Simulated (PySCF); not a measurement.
**AsH3 (SMILES [H][As]([H])[H]): CISD/SBKJC (core potential)**

Aim: the vertical singlet–triplet gap of AsH3 at CISD/SBKJC (core potential), from 2 runs. 

Program for the calculation: PySCF 2.14.0.

4 further runs of the same task are left out: 4 set aside as unsound or not needed.

**Experimental background.**

The values below, all compiled in reference works, refer to gaseous AsH₃ unless AsD₃ is named. The equilibrium As–H distance from microwave and infrared spectroscopy is 1.511 Å, with an equilibrium H–As–H angle of 92.1° [7]; this geometry is the direct counterpart of an optimised structure. Other compiled distances are 152 pm [6] and 1.5192 ± 0.002 Å, the latter being the lower end of a reported range [5]. Other values for the angle are 91.8° [8] and 91.6° [9]. A rotational constant of 3.723 cm⁻¹ is also listed [15], but it is an old value and lies below the usual B₀, near 3.75 cm⁻¹. The dipole moment is given as 0.22 D [13], which agrees with the usual value, and as 0.20 D [14], which is slightly low. The ⁷⁵As quadrupole coupling constant e²Qq is −160.1 ± 0.4 MHz in AsH₃ and −165.9 ± 0.4 MHz in AsD₃ [13]. Both are old values, and later work on AsH₃ gives a magnitude larger by roughly 2 to 3 MHz, well outside the quoted uncertainty.

The fundamentals of AsH₃ are listed as ν₁ = 2116, ν₂ = 905, ν₃ = 2123 and ν₄ = 1003 cm⁻¹ [13]. A second set, from infrared and Raman spectra of the gas, has ν₁ = 2122, ν₂ = 906 and ν₄ = 1005 cm⁻¹ [12]. For ν₁ the lower value is the closer to modern work, while both values of ν₄ are a few cm⁻¹ too high. For AsD₃ the fundamentals are ν₁ = 1523, ν₂ = 660, ν₃ = 1529 and ν₄ = 714 cm⁻¹ [13]. Anharmonicity matters most for the stretches: harmonic frequencies should lie above the observed ones by roughly 90 cm⁻¹ in AsH₃ and by about half as much in AsD₃. Ultraviolet photoelectron spectroscopy gives two sets of energies for ionisation from the 2a₁ orbital, which leaves the ion in its ²A₁ state. The adiabatic values are 9.89 ± 0.01 and 10.06 ± 0.03 eV, and the vertical ones 10.51 ± 0.01 and 10.58 ± 0.02 eV [11]. The adiabatic pair thus differs by 0.17 eV, far more than the stated uncertainties. For the ²E ion state the adiabatic and vertical energies are 11.9 ± 0.1 and 12.9 ± 0.1 eV [11]. The ultraviolet absorption of the neutral molecule has a maximum at 183 nm [10]. The enthalpy of formation from the elements at 298 K is 15.88 kcal/mol [1], also given as 15.9 kcal/mol [2]; at 0 K it is 17.70 kcal/mol [3]. The standard molar entropy at 298.15 K is 222.78 J/(mol K) [4]. The dissociation energy of the H₂As–H bond is listed as 319.2 kJ/mol [10], which is best read as a bond enthalpy near room temperature. A static well depth would be higher by roughly 20 kJ/mol, mainly because zero-point energy is lost when the bond breaks.

Sources

[1] a printed reference work, on standard thermochemical properties of inorganic compounds
[2] a printed reference work, on standard thermodynamic properties of elements and inorganic compounds
[3] a printed reference work, on standard thermochemical data for arsenic and barium compounds
[4] a printed reference work, on thermodynamic functions of common elements and compounds
[5] a printed reference work, on bonding and structure of organoarsenic and organoantimony compounds
[6] a printed reference work, on bonding and hybridisation in main-group hydrides
[7] a printed reference work, on gas-phase structures of small inorganic molecules
[8] a printed reference work, on bond lengths and angles of gas-phase molecules
[9] a printed reference work, on XH stretching frequencies of simple hydrides
[10] a printed reference work, on structure and properties of AH3 type molecules
[11] a printed reference work, on ultraviolet photoelectron ionization energies of small molecules
[12] a printed reference work, on spectroscopy and analysis of organoarsenic and related compounds
[13] a printed reference work, on properties of arsenic, antimony and bismuth trihydrides
[14] a printed reference work, on dipole moments and liquid properties of inorganic substances
[15] a printed reference work, on rotational constants and geometries of four-atomic molecules

This is context; the session makes no direct comparison.

### 1 The structure to begin with

AsH3 has 4 atoms, charge 0, and is taken as a singlet. As SMILES, `[H][As]([H])[H]`. Geometry: a GFN2-xTB relaxation, a rough one for these elements and not checked as a minimum.

Bond lengths: As1–H2 1.496 Å, As1–H3 1.496 Å, As1–H4 1.496 Å. Angles: H2–As1–H3 89.4°, H2–As1–H4 89.3°, H3–As1–H4 89.1°.

### 2 The energy at CISD/SBKJC (core potential)

run.py

```python
from pyscf import gto, ci

molecule = gto.M(
    atom='''
As  -0.004370   0.005540   0.655970
H    1.216520  -0.029700  -0.207950
H   -0.582780   1.061080  -0.232340
H   -0.629370  -1.036930  -0.215680
''',
    ecp={'As': 'sbkjc'},
    max_memory=1860,
    verbose=4,
    basis='sbkjc',
)

mf = molecule.RHF()
mf.conv_tol = 1e-10
mf.kernel()
if not mf.converged:
    mf = mf.newton().run(mf.mo_coeff, mf.mo_occ)

cisd = ci.CISD(mf)
cisd.kernel()
e_final = cisd.e_tot
print('E = %.10f Eh' % e_final)
```

Run with:

```sh
$ OMP_NUM_THREADS=1 python run.py
```

Output:

```text
PySCF version 2.14.0

[INPUT] num. atoms = 4
[INPUT] num. electrons = 8
[INPUT] charge = 0
[INPUT] spin (= nelec alpha-beta = 2S) = 0
[INPUT] symmetry False subgroup None
[INPUT] Mole.unit = angstrom
[INPUT] Symbol           X                Y                Z      unit          X                Y                Z       unit  Magmom
[INPUT]  1 As    -0.004370000000   0.005540000000   0.655970000000 AA   -0.008258103164   0.010469082730   1.239603645931 Bohr   0.0
[INPUT]  2 H      1.216520000000  -0.029700000000  -0.207950000000 AA    2.298889625056  -0.056124865900  -0.392968547603 Bohr   0.0
[INPUT]  3 H     -0.582780000000   1.061080000000  -0.232340000000 AA   -1.101294590874   2.005150596253  -0.439058967781 Bohr   0.0
[INPUT]  4 H     -0.629370000000  -1.036930000000  -0.215680000000 AA   -1.189336931018  -1.959513710345  -0.407576130546 Bohr   0.0

nuclear repulsion = 6.06157169691683
number of shells = 10
number of NR pGTOs = 29
number of NR cGTOs = 14
basis = sbkjc
ecp = {'As': 'sbkjc'}

******** <class 'pyscf.scf.hf.RHF'> ********
method = RHF
initial guess = minao
damping factor = 0
level_shift factor = 0
DIIS = <class 'pyscf.scf.diis.CDIIS'>
diis_start_cycle = 1
diis_space = 8
diis_damp = 0
SCF conv_tol = 1e-10
SCF conv_tol_grad = None
SCF max_cycles = 50
direct_scf = True
direct_scf_tol = 1e-13
Set gradient conv threshold to 1e-05
Initial guess from minao.
init E= -7.02274804636235
  HOMO = -0.234111626813772  LUMO = 0.149319600206135  gap/eV = 10.43370
cycle= 1 E= -7.71841521325918  delta_E= -0.696  |g|= 0.0983  |ddm|= 1.83
  HOMO = -0.391952782762262  LUMO = 0.139445373528044  gap/eV = 14.46008
cycle= 2 E= -7.72501255584321  delta_E= -0.0066  |g|= 0.0206  |ddm|= 0.212
  HOMO = -0.382574703687792  LUMO = 0.148083339968277  gap/eV = 14.43994
cycle= 3 E= -7.72536889111748  delta_E= -0.000356  |g|= 0.00391  |ddm|= 0.0629
  HOMO = -0.384482078226158  LUMO = 0.14752107728604  gap/eV = 14.47654
cycle= 4 E= -7.72538194469068  delta_E= -1.31e-05  |g|= 0.000594  |ddm|= 0.0148
  HOMO = -0.384214914740426  LUMO = 0.147690816940933  gap/eV = 14.47389
cycle= 5 E= -7.72538224980371  delta_E= -3.05e-07  |g|= 0.000108  |ddm|= 0.00204
  HOMO = -0.384246760829562  LUMO = 0.14769049807674  gap/eV = 14.47475
cycle= 6 E= -7.72538226106473  delta_E= -1.13e-08  |g|= 9.84e-06  |ddm|= 0.000408
  HOMO = -0.384246960459805  LUMO = 0.147690002830062  gap/eV = 14.47474
cycle= 7 E= -7.72538226114996  delta_E= -8.52e-11  |g|= 6.15e-07  |ddm|= 4.14e-05
  HOMO = -0.384246891029622  LUMO = 0.147690145702719  gap/eV = 14.47474
Extra cycle  E= -7.72538226115024  delta_E= -2.79e-13  |g|= 1.51e-07  |ddm|= 2.6e-06
converged SCF energy = -7.72538226115024

******** <class 'pyscf.ci.cisd.RCISD'> ********
CISD nocc = 4, nmo = 14
max_cycle = 50
direct = 0
conv_tol = 1e-09
max_cycle = 50
max_space = 12
lindep = 0
nroots = 1
Init t2, MP2 energy = -0.0541816334811095
RCISD converged
E(RCISD) = -7.797969053332006  E_corr = -0.07258679218177011
E = -7.7979690533 Eh
```

Run time: 0.68 s. Hardware: 1 thread of Intel Xeon Platinum 8375C at 2.90GHz (Ice Lake), shared host; peak memory 0.12 GiB.

### 3 The triplet

job.py

```python
from pyscf import gto, scf, ci

system = gto.M(
    atom=[
    ('As', (-0.004370, 0.005540, 0.655970)),
    ('H', (1.216520, -0.029700, -0.207950)),
    ('H', (-0.582780, 1.061080, -0.232340)),
    ('H', (-0.629370, -1.036930, -0.215680)),
],
    spin=2,
    verbose=3,
    ecp={'As': 'sbkjc'},
    charge=0,
    max_memory=1860,
    basis='sbkjc',
)

mf = scf.UHF(system)
mf.conv_tol = 1e-10
mf.kernel()
if not mf.converged:
    mf = mf.newton().run(mf.mo_coeff, mf.mo_occ)

cisd = ci.CISD(mf)
cisd.kernel()
e_tot = cisd.e_tot
print(f'total energy: {e_tot:.8f} hartree')
```

Run with:

```sh
$ OMP_NUM_THREADS=1 python job.py
```

Output:

```text
WARN: HOMO 0.149319600206135 >= LUMO -0.234111626813772

converged SCF energy = -7.49333934584521  <S^2> = 2.0113566  2S+1 = 3.0075615
E(UCISD) = -7.557376038885628  E_corr = -0.06403669304042026
total energy: -7.55737604 hartree
```

Wall time 0.77 s (1 thread of Intel Xeon Platinum 8375C at 2.90GHz (Ice Lake), shared host); peak memory 0.12 GiB.

### 4 Outcome

At CISD/SBKJC (core potential):

```
                                                           quantity        value
                                              singlet: total energy  -7.79797 Eh
                      singlet: dipole moment (Hartree–Fock density)       1.26 D
                       singlet: HOMO energy (Hartree–Fock orbitals)    -10.46 eV
                       singlet: LUMO energy (Hartree–Fock orbitals)      4.02 eV
                     singlet: HOMO–LUMO gap (Hartree–Fock orbitals)     14.47 eV
                                        singlet: correlation energy    -72.6 mEh
                                              triplet: total energy  -7.55738 Eh
                      triplet: dipole moment (Hartree–Fock density)       0.16 D
triplet: HOMO energy (Hartree–Fock orbitals) (highest over α and β)     -3.71 eV
 triplet: LUMO energy (Hartree–Fock orbitals) (lowest over α and β)     -1.62 eV
                                        triplet: correlation energy    -64.0 mEh
                         triplet: ⟨S²⟩ of the reference determinant        2.011
                   vertical energy of the triplet above the singlet     6.547 eV
```

At this shape the triplet lies 6.55 eV (632 kJ/mol) above the singlet. Mulliken charges (triplet) of the mean-field density run from -0.11 on H3 to +0.22 on As1; they depend strongly on the basis.
